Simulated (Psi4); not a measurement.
**PH (SMILES [PH]): UBHLYP/cc-pVTZ**

Aim: the energy change on altering one bond length of PH at UBHLYP/cc-pVTZ, from 2 runs. 

The calculation is run with Psi4 1.11.

2 further runs of the same task are left out: 1 that didn't finish, 1 set aside as unsound or not needed.

**Experimental background.**

The values here are for the free PH radical in the gas phase and its deuterated form PD, all taken from reference works. For the X ³Σ⁻ ground state, an equilibrium P–H bond length of 1.422 Å is tabulated [2]. Rotational analysis of the emission bands of ³¹P²H gives r₀ = 1.429 Å in the same state and 1.461 Å in the excited A ³Π state [3], so the bond lengthens by 0.032 Å on excitation. The r₀ values are effective lengths for the lowest vibrational level and include zero-point motion, which makes them longer than the equilibrium length by roughly 0.01 Å.

The rotational constants B₀, from the electronic emission spectrum, are 8.412 cm⁻¹ (X ³Σ⁻) and 8.025 cm⁻¹ (A ³Π) for ³¹P¹H, and 4.363 and 4.175 cm⁻¹ for the same two states of ³¹P²H [3]. Deuteration nearly halves B₀ because it almost doubles the reduced mass, while the drop from X to A in both isotopologues reflects the longer bond of the excited state. These constants also refer to the lowest vibrational level, and so lie slightly below the equilibrium constants.

The harmonic frequency ωₑ of the ground state is tabulated as 2380 cm⁻¹ [2], but this is an old value, and later measurements give about 2365 cm⁻¹. The electron affinity of the neutral radical is 1.03 eV [1].

Sources

[1] a printed reference work, on molecular dipole moments, polarizabilities and electron affinities
[2] a printed reference work, on ab initio calculations of small molecule properties
[3] a printed reference work, on spectroscopic constants of diatomic molecules

This is context; the session makes no direct comparison.

## Step 1: The molecule

PH: 2 atoms, total charge 0, spin state triplet. SMILES: `[PH]`. The coordinates come from a PBE0-D4/def2-TZVP relaxation.

Bond lengths: P1–H2 1.428 Å.

## Step 2: Energy and forces at UBHLYP/cc-pVTZ

calc.in reads:

```
memory 1600 mb

molecule m {
  0 3
  P      0.000000     0.000000    -0.014610
  H      0.000000     0.000000     1.413680
  symmetry c1
  no_reorient
  no_com
}

set globals {
  basis cc-pVTZ
  reference uks
  puream true
  e_convergence 1e-09
  d_convergence 1e-08
  scf_type pk
  dft_radial_points 99
  dft_spherical_points 590
  maxiter 100
}

energy_value = gradient("bhhlyp")
```

On the command line:

```sh
psi4 -i calc.in -o calc.out -n 1
```

calc.out:

```text
[...]
  Running in c1 symmetry.
[...]
  Nuclear repulsion =    5.557455530774563
[...]
  Multiplicity = 3
[...]
  Nalpha       = 9
  Nbeta        = 7
[...]
    Number of basis functions: 48
[...]
   @UKS iter   1:  -341.88012266049765   -4.42222e-01   3.75673e-03 ADIIS/DIIS
[...]
   @UKS iter  10:  -341.89220911666757   -2.07478e-11   9.57353e-09 DIIS
[...]
   @S^2 Observed:                2.009041936E+00
[...]
    Orbital Energies [Eh]
    ---------------------
    Alpha Occupied:
       1A    -78.213842     2A     -6.937953     3A     -5.004048
       4A     -5.004048     5A     -4.993362     6A     -0.712308
       7A     -0.402121     8A     -0.305521     9A     -0.305521
    Alpha Virtual:
      10A      0.067590    11A      0.205683    12A      0.307129
      13A      0.307129    14A      0.309609    15A      0.309609
      16A      0.311587    17A      0.311587    18A      0.314103
      19A      0.432557    20A      0.619182    21A      0.871277
      22A      0.871277    23A      1.134408    24A      1.318731
      25A      1.318731    26A      1.319201    27A      1.319201
[...]
  @UKS Final Energy:  -341.89220911666757
   => Energetics <=
    Nuclear Repulsion Energy =              5.5574555307745630
    One-Electron Energy =                -483.3044230404331074
    Two-Electron Energy =                 147.9343685713067202
    DFT Exchange-Correlation Energy =     -12.0796101783157557
    Empirical Dispersion Energy =           0.0000000000000000
    VV10 Nonlocal Energy =                  0.0000000000000000
    Total Energy =                       -341.8922091166675727
[...]
 Multipole Moments:
 ------------------------------------------------------------------------------------
     Multipole            Electronic (a.u.)      Nuclear  (a.u.)        Total (a.u.)
 ------------------------------------------------------------------------------------
 L = 1.  Multiply by 2.5417464519 to convert [e a0] to [Debye]
 Dipole X            :          0.0000000            0.0000000            0.0000000
 Dipole Y            :          0.0000000            0.0000000            0.0000000
 Dipole Z            :         -2.0700403            2.2573345            0.1872943
 Magnitude           :                                                    0.1872943
[...]
  -Total Gradient:
     Atom            X                  Y                   Z
    ------   -----------------  -----------------  -----------------
       1       -0.000000000000    -0.000000000000    -0.003914585363
       2       -0.000000000000     0.000000000000     0.003914649643
[...]
```

Wall time 6.3 s (1 thread of Intel Xeon Platinum 8488C (Sapphire Rapids), shared host); peak memory 0.56 GiB.

## Step 3: The distorted shape: the energy at UBHLYP/cc-pVTZ

input.dat reads:

```
memory 1600 mb

molecule system {
  0 3
  P
  H 1 r2

  r2 = 1.6425
  units angstrom
  symmetry c1
}

set globals {
  basis                cc-pVTZ
  reference            uks
  puream               true
  e_convergence        1e-09
  d_convergence        1e-08
  scf_type             pk
  dft_radial_points    99
  dft_spherical_points 590
  maxiter              100
}

e, wfn = energy('bhhlyp', return_wfn=True)
oeprop(wfn, 'DIPOLE', 'QUADRUPOLE', 'LOWDIN_CHARGES')
print_variables()
```

On the command line:

```sh
psi4 -n 1 input.dat output.dat
```

output.dat:

```text
[...]
  Running in c1 symmetry.
[...]
  Nuclear repulsion =    4.832668590593609
[...]
  Multiplicity = 3
[...]
  Nalpha       = 9
  Nbeta        = 7
[...]
    Number of basis functions: 48
[...]
   @UKS iter   1:  -341.86650801741143   -4.97638e-01   3.61261e-03 ADIIS/DIIS
[...]
   @UKS iter  11:  -341.87834815388970   -1.59162e-12   2.21440e-09 DIIS
[...]
   @S^2 Observed:                2.009169905E+00
[...]
    Orbital Energies [Eh]
    ---------------------
    Alpha Occupied:
       1A    -78.229613     2A     -6.950225     3A     -5.016169
       4A     -5.016169     5A     -5.006173     6A     -0.693789
       7A     -0.383522     8A     -0.308105     9A     -0.308105
    Alpha Virtual:
      10A      0.028647    11A      0.224347    12A      0.305518
      13A      0.305518    14A      0.307307    15A      0.308218
      16A      0.308218    17A      0.309475    18A      0.309475
      19A      0.410212    20A      0.563960    21A      0.819349
      22A      0.819349    23A      1.120556    24A      1.314129
      25A      1.314129    26A      1.322711    27A      1.322711
[...]
  @UKS Final Energy:  -341.87834815388970
   => Energetics <=
    Nuclear Repulsion Energy =              4.8326685905936086
    One-Electron Energy =                -481.7861555158845022
    Two-Electron Energy =                 147.1282012556556253
    DFT Exchange-Correlation Energy =     -12.0530624842543741
    Empirical Dispersion Energy =           0.0000000000000000
    VV10 Nonlocal Energy =                  0.0000000000000000
    Total Energy =                       -341.8783481538896467
[...]
 Multipole Moments:
 ------------------------------------------------------------------------------------
     Multipole            Electronic (a.u.)      Nuclear  (a.u.)        Total (a.u.)
 ------------------------------------------------------------------------------------
 L = 1.  Multiply by 2.5417464519 to convert [e a0] to [Debye]
 Dipole X            :         -0.0000000            0.0000000           -0.0000000
 Dipole Y            :          0.0000000            0.0000000            0.0000000
 Dipole Z            :         -1.4799239            1.5388931            0.0589692
 Magnitude           :                                                    0.0589692
 L = 2.  Multiply by 1.3450342976 to convert [e a0^2] to [Debye ang]
 Quadrupole XX       :        -10.7282453            0.0000000          -10.7282453
 Quadrupole XY       :         -0.0000000            0.0000000           -0.0000000
[...]
```

Run time: 4.8 s. Hardware: 1 thread of Intel Xeon Platinum 8488C (Sapphire Rapids), shared host; peak memory 0.56 GiB.

## Step 4: Results

Level: UBHLYP/cc-pVTZ.

| quantity | value |
| --- | --- |
| first shape: total energy | -341.89221 Eh |
| first shape: dipole moment | 0.48 D |
| first shape: HOMO energy (highest over α and β) | -8.31 eV |
| first shape: LUMO energy (lowest over α and β) | -1.92 eV |
| first shape: ⟨S²⟩ | 2.009 |
| first shape: largest force on an atom | 0.201 eV/Å |
| distorted shape: total energy | -341.87835 Eh |
| distorted shape: dipole moment | 0.15 D |
| distorted shape: HOMO energy (highest over α and β) | -8.38 eV |
| distorted shape: LUMO energy (lowest over α and β) | -1.96 eV |
| distorted shape: ⟨S²⟩ | 2.009 |
| energy change with the P1–H2 bond stretched from 1.428 to 1.643 Å | 0.377 eV |

What this shows: With the P1–H2 bond stretched from 1.428 to 1.643 Å the energy rises by 0.38 eV (8.7 kcal/mol). The first shape isn't relaxed at this level, so the change isn't measured from a minimum.
